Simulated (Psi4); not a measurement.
# A workflow on PH (SMILES [PH])

Wanted: a structure relaxation (UPBE/6-311G**), then vibrational wavenumbers, then the energy (UCCSD(T)/cc-pVTZ), then the excited states (TDA-PBE/6-311G**) of PH. 

The results are computed with Psi4 1.11.

**Experimental background.**

The values here are for the free PH radical in the gas phase and its deuterated form PD, all taken from reference works. For the X ³Σ⁻ ground state, an equilibrium P–H bond length of 1.422 Å is tabulated [2]. Rotational analysis of the emission bands of ³¹P²H gives r₀ = 1.429 Å in the same state and 1.461 Å in the excited A ³Π state [3], so the bond lengthens by 0.032 Å on excitation. The r₀ values are effective lengths for the lowest vibrational level and include zero-point motion, which makes them longer than the equilibrium length by roughly 0.01 Å.

The rotational constants B₀, from the electronic emission spectrum, are 8.412 cm⁻¹ (X ³Σ⁻) and 8.025 cm⁻¹ (A ³Π) for ³¹P¹H, and 4.363 and 4.175 cm⁻¹ for the same two states of ³¹P²H [3]. Deuteration nearly halves B₀ because it almost doubles the reduced mass, while the drop from X to A in both isotopologues reflects the longer bond of the excited state. These constants also refer to the lowest vibrational level, and so lie slightly below the equilibrium constants.

The harmonic frequency ωₑ of the ground state is tabulated as 2380 cm⁻¹ [2], but this is an old value, and later measurements give about 2365 cm⁻¹. The electron affinity of the neutral radical is 1.03 eV [1].

Sources

[1] a printed reference work, on molecular dipole moments, polarizabilities and electron affinities
[2] a printed reference work, on ab initio calculations of small molecule properties
[3] a printed reference work, on spectroscopic constants of diatomic molecules

This is context; the session makes no direct comparison.

**1. The structure to begin with**

The species is PH (2 atoms), meant as a triplet with charge 0. As SMILES, `[PH]`. All atoms were displaced at random from a relaxed shape. The run starts from this shape.

Bond lengths: P1–H2 1.515 Å.

**2. A structure relaxation at UPBE/6-311G(d,p) (density fitting) (run 1)**

The input, hp.in:

```
memory 1.6 GB

molecule system {
  0 3
  P     -0.046256    -0.117337    -0.067410
  H     -0.013296     0.022037     1.440464
  symmetry c1
}

set {
  reference uks
  geom_maxiter 60
}

E, wfn = opt('pbe/6-311G**', return_wfn=True)
```

The run is started by

```
$ psi4 hp.in hp.out -n 1
```

hp.out:

```text
[...]
  Running in c1 symmetry.
[...]
  Nuclear repulsion =    5.240553784460122
[...]
  Multiplicity = 3
[...]
  Nalpha       = 9
  Nbeta        = 7
[...]
    Number of basis functions: 32
[...]
   @DF-UKS iter   1:  -341.68207760474229   -2.97309e-01   1.23237e-02 ADIIS/DIIS
[...]
   @DF-UKS iter   8:  -341.72013762891714   -9.66338e-13   3.83995e-09 DIIS
[...]
   @S^2 Observed:                2.004950094E+00
[...]
  @DF-UKS Final Energy:  -341.72013762891714
   => Energetics <=
    Nuclear Repulsion Energy =              5.4885168094343877
    One-Electron Energy =                -483.1471972828441039
    Two-Electron Energy =                 159.3194971089879175
    DFT Exchange-Correlation Energy =     -23.3809542644953048
    Empirical Dispersion Energy =           0.0000000000000000
    VV10 Nonlocal Energy =                  0.0000000000000000
    Total Energy =                       -341.7201376289171435
  UHF NO Occupations:
  HONO-2 :    7  A 1.9978813
  HONO-1 :    8  A 1.0000000
[...]
  -Total Gradient:
     Atom            X                  Y                   Z
    ------   -----------------  -----------------  -----------------
       1        0.000000000000     0.000000000000    -0.000156581691
       2       -0.000000000000    -0.000000000000     0.000157022832
[...]
    Final optimized geometry and variables:
    Molecular point group: c1
    Full point group: C_inf_v
    Geometry (in Angstrom), charge = 0, multiplicity = 3:
    P            0.000000000000    -0.000000000000    -0.045574564071
    H           -0.000000000000     0.000000000000     1.400655526071
    Psi4 run time: 0:00:07.23
```

The script printed:

```text
Optimizer: Optimization complete!
```

Wall time 8.7 s (1 thread of Intel Xeon Platinum 8259CL at 2.50GHz (Skylake/Cascade Lake), shared host); peak memory 0.26 GiB.

After the run. Bond lengths: P1–H2 1.446 Å.

**3. Vibrational wavenumbers at UPBE/6-311G(d,p) (density fitting) (run 2)**

The input, hp.xyz:

```xyz
2
HP
P     -0.046209    -0.117139    -0.065263
H     -0.014738     0.015939     1.374487
```

The input, run.py:

```python
import psi4

psi4.set_memory('1600 MB')
psi4.set_num_threads(1)
psi4.set_output_file('psi4.out', False)

with open('hp.xyz') as f:
    atoms = ''.join(f.readlines()[2:])
geom = psi4.geometry('0 3\n' + atoms + '')

options = {'reference': 'uks', 't': 298.15, 'rotational_symmetry_number': 1}
psi4.set_options(options)

e, wfn = psi4.frequencies("pbe/6-311G**", return_wfn=True)
print(f'total energy {e:.8f} hartree = {e * 27.211386:.5f} eV')
print('wavenumbers / cm^-1:', wfn.frequencies().np.round(1))
```

The run is started by

```
$ python run.py
```

psi4.out:

```text
[...]
  Running in c2v symmetry.
[...]
  Nuclear repulsion =    5.488518427461011
[...]
  Multiplicity = 3
[...]
  Nalpha       = 9
  Nbeta        = 7
[...]
    Number of basis functions: 32
[...]
   @DF-UKS iter   1:  -341.68136780804167   -2.80570e-01   2.03031e-02 ADIIS/DIIS
[...]
  Running in cs symmetry.
[...]
   @DF-UKS iter  10:  -341.72013762829545   -1.76215e-12   5.13865e-09 DIIS
[...]
   @S^2 Observed:                2.004950098E+00
[...]
  @DF-UKS Final Energy:  -341.72013762829545
   => Energetics <=
    Nuclear Repulsion Energy =              5.4885090169616193
    One-Electron Energy =                -483.1471816125346663
    Two-Electron Energy =                 159.3194887518690166
    DFT Exchange-Correlation Energy =     -23.3809537845914583
    Empirical Dispersion Energy =           0.0000000000000000
    VV10 Nonlocal Energy =                  0.0000000000000000
    Total Energy =                       -341.7201376282954470
  UHF NO Occupations:
  HONO-2 :    6 Ap 1.9978813
  HONO-1 :    2App 1.0000000
[...]
  -Total Gradient:
     Atom            X                  Y                   Z
    ------   -----------------  -----------------  -----------------
       1        0.000000000000    -0.000000291349    -0.000157332744
       2        0.000000000000     0.000000292166     0.000157773854
[...]
  ==> Harmonic Vibrational Analysis <==
[...]
  Freq [cm^-1]                2284.0335
[...]
  IR activ [km/mol]            98.1714
[...]
  Total E_0, Enthalpy at 0 [K]                                                         -341.71493422 [Eh]
[...]
  Total H, Enthalpy at  298.15 [K]                                                     -341.71162940 [Eh]
[...]
  Total G, Gibbs energy at  298.15 [K]                                                 -341.73391061 [Eh]
[...]
```

On the terminal:

```text
total energy -341.72013763 hartree = -9298.67857 eV
wavenumbers / cm^-1: [2284.]
```

Wall time 17 s (1 thread of Intel Xeon Platinum 8259CL at 2.50GHz (Skylake/Cascade Lake), shared host); peak memory 0.26 GiB.

**4. A single-point energy at UCCSD(T)/cc-pVTZ (run 3)**

The input, calc.py:

```python
import psi4

psi4.set_memory('1600 MB')
psi4.set_num_threads(1)
psi4.set_output_file('output.dat', False)

molecule = psi4.geometry("""
0 3
P     -0.046209    -0.117139    -0.065263
H     -0.014738     0.015939     1.374487
""")

psi4.set_options({
    'basis': 'cc-pVTZ',
    'reference': 'uhf',
    'scf_type': 'pk',
    'freeze_core': 'true',
})

e_tot = psi4.energy('ccsd(t)')
print('E =', round(e_tot, 9))
```

The run is started by

```
$ python calc.py
```

output.dat:

```text
[...]
  Running in c2v symmetry.
[...]
  Nuclear repulsion =    5.488518427461011
[...]
  Multiplicity = 3
[...]
  Nalpha       = 9
  Nbeta        = 7
[...]
    Number of basis functions: 48
[...]
   @UHF iter   1:  -341.28116893306225   -6.11710e-01   4.91766e-03 DIIS/ADIIS
[...]
   @UHF iter  12:  -341.29738732257016   -1.19371e-12   5.62531e-09 DIIS
[...]
   @S^2 Observed:                2.026918267E+00
[...]
  @UHF Final Energy:  -341.29738732257016
   => Energetics <=
    Nuclear Repulsion Energy =              5.4885184274610115
    One-Electron Energy =                -483.0380561992189996
    Two-Electron Energy =                 136.2521504491878090
    Total Energy =                       -341.2973873225701595
  UHF NO Occupations:
  HONO-2 :    5 A1 1.9872406
  HONO-1 :    2 B2 1.0000000
  HONO-0 :    2 B1 1.0000000
  LUNO+0 :    6 A1 0.0127594
  LUNO+1 :    7 A1 0.0007737
[...]
 Multipole Moments:
 ------------------------------------------------------------------------------------
     Multipole            Electronic (a.u.)      Nuclear  (a.u.)        Total (a.u.)
 ------------------------------------------------------------------------------------
 L = 1.  Multiply by 2.5417464519 to convert [e a0] to [Debye]
 Dipole X            :          0.0000000            0.0000000            0.0000000
 Dipole Y            :          0.0000000           -0.0000000           -0.0000000
 Dipole Z            :         -1.1546182            1.3550033            0.2003851
 Magnitude           :                                                    0.2003851
[...]
      * MP2 total energy                      = -341.403756021525396
[...]
      * CCSD total energy                     = -341.427822729679178
[...]
      * CCSD(T) total energy                     = -341.432331129948921
```

The script printed:

```text
E = -341.43233113
```

Wall time 6.3 s (1 thread of Intel Xeon Platinum 8259CL at 2.50GHz (Skylake/Cascade Lake), shared host); peak memory 0.39 GiB.

**5. The vertical excitations at TDA-PBE/6-311G(d,p) (density fitting, save jk yes) (run 4)**

The input, job.py:

```python
import psi4

psi4.set_memory(1600000000)
psi4.set_num_threads(1)
psi4.set_output_file('psi4.out', False)

geom = psi4.geometry("""
0 3
P     -0.046209    -0.117139    -0.065263
H     -0.014738     0.015939     1.374487
units angstrom
symmetry c1
""")

psi4.set_options(dict(basis='6-311G**', reference='uks', save_jk=True))

from psi4.driver.procrouting.response.scf_response import tdscf_excitations
e, wfn = psi4.energy('pbe', return_wfn=True)
states = tdscf_excitations(wfn, states=6, tda=True)
for k, s in enumerate(states, 1):
    print(f"root {k}: {s['EXCITATION ENERGY'] * 27.211386:.4f} eV  f = {s['OSCILLATOR STRENGTH (LEN)']:.4f}  {s['SYMMETRY']}")
print(f'total energy {e:.8f} hartree = {e * 27.211386:.5f} eV')
for k, v in sorted(psi4.core.scalar_variables().items()):
    print(f'{k:45s} {v:18.10f}')
```

The run is started by

```
$ python job.py
```

psi4.out:

```text
[...]
  Running in c1 symmetry.
[...]
  Nuclear repulsion =    5.488518427461011
[...]
  Multiplicity = 3
[...]
  Nalpha       = 9
  Nbeta        = 7
[...]
    Number of basis functions: 32
[...]
   @DF-UKS iter   1:  -341.68136780804105   -2.80570e-01   1.24976e-02 DIIS/ADIIS
[...]
   @DF-UKS iter   7:  -341.72013762855585   -2.12117e-08   6.08252e-07 DIIS
[...]
   @S^2 Observed:                2.004949880E+00
[...]
  @DF-UKS Final Energy:  -341.72013762855585
   => Energetics <=
    Nuclear Repulsion Energy =              5.4885184274610115
    One-Electron Energy =                -483.1470739446954212
    Two-Electron Energy =                 159.3193609399341426
    DFT Exchange-Correlation Energy =     -23.3809430512556133
    Empirical Dispersion Energy =           0.0000000000000000
    VV10 Nonlocal Energy =                  0.0000000000000000
    Total Energy =                       -341.7201376285558467
  UHF NO Occupations:
  HONO-2 :    7  A 1.9978812
  HONO-1 :    8  A 1.0000000
[...]
 Multipole Moments:
 ------------------------------------------------------------------------------------
     Multipole            Electronic (a.u.)      Nuclear  (a.u.)        Total (a.u.)
 ------------------------------------------------------------------------------------
 L = 1.  Multiply by 2.5417464519 to convert [e a0] to [Debye]
 Dipole X            :          0.0000000           -0.0000000            0.0000000
 Dipole Y            :         -0.0000000            0.0000000           -0.0000000
 Dipole Z            :         -1.1164314            1.3550033            0.2385719
 Magnitude           :                                                    0.2385719
[...]
                                    Excitation Energy         Total Energy        Oscillator Strength             Rotatory Strength
[...]
```

The script printed:

```text
root 1: 3.8538 eV  f = 0.0151  A
root 2: 3.8538 eV  f = 0.0151  A
root 3: 6.0718 eV  f = 0.0015  A
root 4: 6.0718 eV  f = 0.0015  A
root 5: 7.4660 eV  f = 0.0009  A
root 6: 9.3765 eV  f = 0.0063  A
total energy -341.72013763 hartree = -9298.67857 eV
CURRENT ENERGY                                   -341.7201376286
CURRENT REFERENCE ENERGY                         -341.7201376286
DD SOLVATION ENERGY                                 0.0000000000
DFT FUNCTIONAL TOTAL ENERGY                      -341.7201376286
DFT TOTAL ENERGY                                 -341.7201376286
DFT VV10 ENERGY                                     0.0000000000
DFT XC ENERGY                                     -23.3809430513
GRID ELECTRONS ALPHA                                9.0000000497
GRID ELECTRONS BETA                                 7.0000000440
GRID ELECTRONS TOTAL                               16.0000000938
NUCLEAR REPULSION ENERGY                            5.4885184275
ONE-ELECTRON ENERGY                              -483.1470739447
PCM POLARIZATION ENERGY                             0.0000000000
PE ENERGY                                           0.0000000000
SCF ITERATION ENERGY                             -341.7201376286
SCF ITERATIONS                                      7.0000000000
SCF TOTAL ENERGY                                 -341.7201376286
TWO-ELECTRON ENERGY                               159.3193609399
XC GRID RADIAL POINTS                              75.0000000000
XC GRID SPHERICAL POINTS                          302.0000000000
XC GRID TOTAL POINTS                            43509.0000000000
```

It took 7.8 s on 1 thread of Intel Xeon Platinum 8259CL at 2.50GHz (Skylake/Cascade Lake), shared host; peak memory 0.23 GiB.

The roots found:

```
excited state  energy (eV)  strength  label
            1        3.854    0.0151    A 1
            2        3.854    0.0151    A 1
            3        6.072    0.0015    A 1
            4        6.072    0.0015    A 1
            5        7.466    0.0009    A 1
            6        9.376    0.0063    A 1
```

**6. Summary of results**

```
                                                                            quantity             value
                                       run 1, UPBE/6-311G**: total energy at the end     -341.72014 Eh
                                                 run 1, UPBE/6-311G**: dipole moment            0.61 D
                            run 1, UPBE/6-311G**: HOMO energy (highest over α and β)          -6.21 eV
                             run 1, UPBE/6-311G**: LUMO energy (lowest over α and β)          -4.01 eV
                                                   run 1, UPBE/6-311G**: bond length           1.446 Å
                                                          run 1, UPBE/6-311G**: ⟨S²⟩             2.005
                                           run 2, UPBE/6-311G**: harmonic wavenumber         2284 cm⁻¹
                                             run 2, UPBE/6-311G**: zero-point energy       13.7 kJ/mol
     run 2, UPBE/6-311G**: ideal-gas entropy at 298.15 K (symmetry number 1 as used)  46.9 cal/(mol K)
                                               run 3, UCCSD(T)/cc-pVTZ: total energy     -341.43233 Eh
 run 3, UCCSD(T)/cc-pVTZ: HOMO energy (Hartree–Fock orbitals) (highest over α and β)         -10.50 eV
  run 3, UCCSD(T)/cc-pVTZ: LUMO energy (Hartree–Fock orbitals) (lowest over α and β)           1.32 eV
                run 3, UCCSD(T)/cc-pVTZ: correlation energy (5 core orbitals frozen)        -134.9 mEh
                                             run 3, UCCSD(T)/cc-pVTZ: (T) correction         -4.51 mEh
                          run 3, UCCSD(T)/cc-pVTZ: ⟨S²⟩ of the reference determinant             2.027
                                              run 3, UCCSD(T)/cc-pVTZ: T1 diagnostic             0.025
                          run 4, TDA-PBE/6-311G**: ground-state or mean-field energy     -341.72014 Eh
                      run 4, TDA-PBE/6-311G**: dipole moment (PBE Kohn–Sham density)            0.61 D
run 4, TDA-PBE/6-311G**: HOMO energy (PBE Kohn–Sham orbitals) (highest over α and β)          -6.21 eV
 run 4, TDA-PBE/6-311G**: LUMO energy (PBE Kohn–Sham orbitals) (lowest over α and β)          -4.01 eV
                          run 4, TDA-PBE/6-311G**: ⟨S²⟩ of the reference determinant             2.005
                                   run 4, TDA-PBE/6-311G**: lowest excitation energy           3.85 eV
```

In words: The optimisation (run 1, UPBE/6-311G**) took 2 steps and changed the energy by -0.040 eV. The one mode (run 2, UPBE/6-311G**) is real, so the shape is a minimum at this level. The triples (run 3, UCCSD(T)/cc-pVTZ) make up 3.3 % of the correlation energy. The brightest of the 6 transitions from the ground state lies at 3.85 eV (322 nm, f = 0.030, degenerate roots summed). Roots above 6.2 eV lie over the negative of the HOMO energy, where those of Rydberg kind are poorly described; valence roots are less touched.
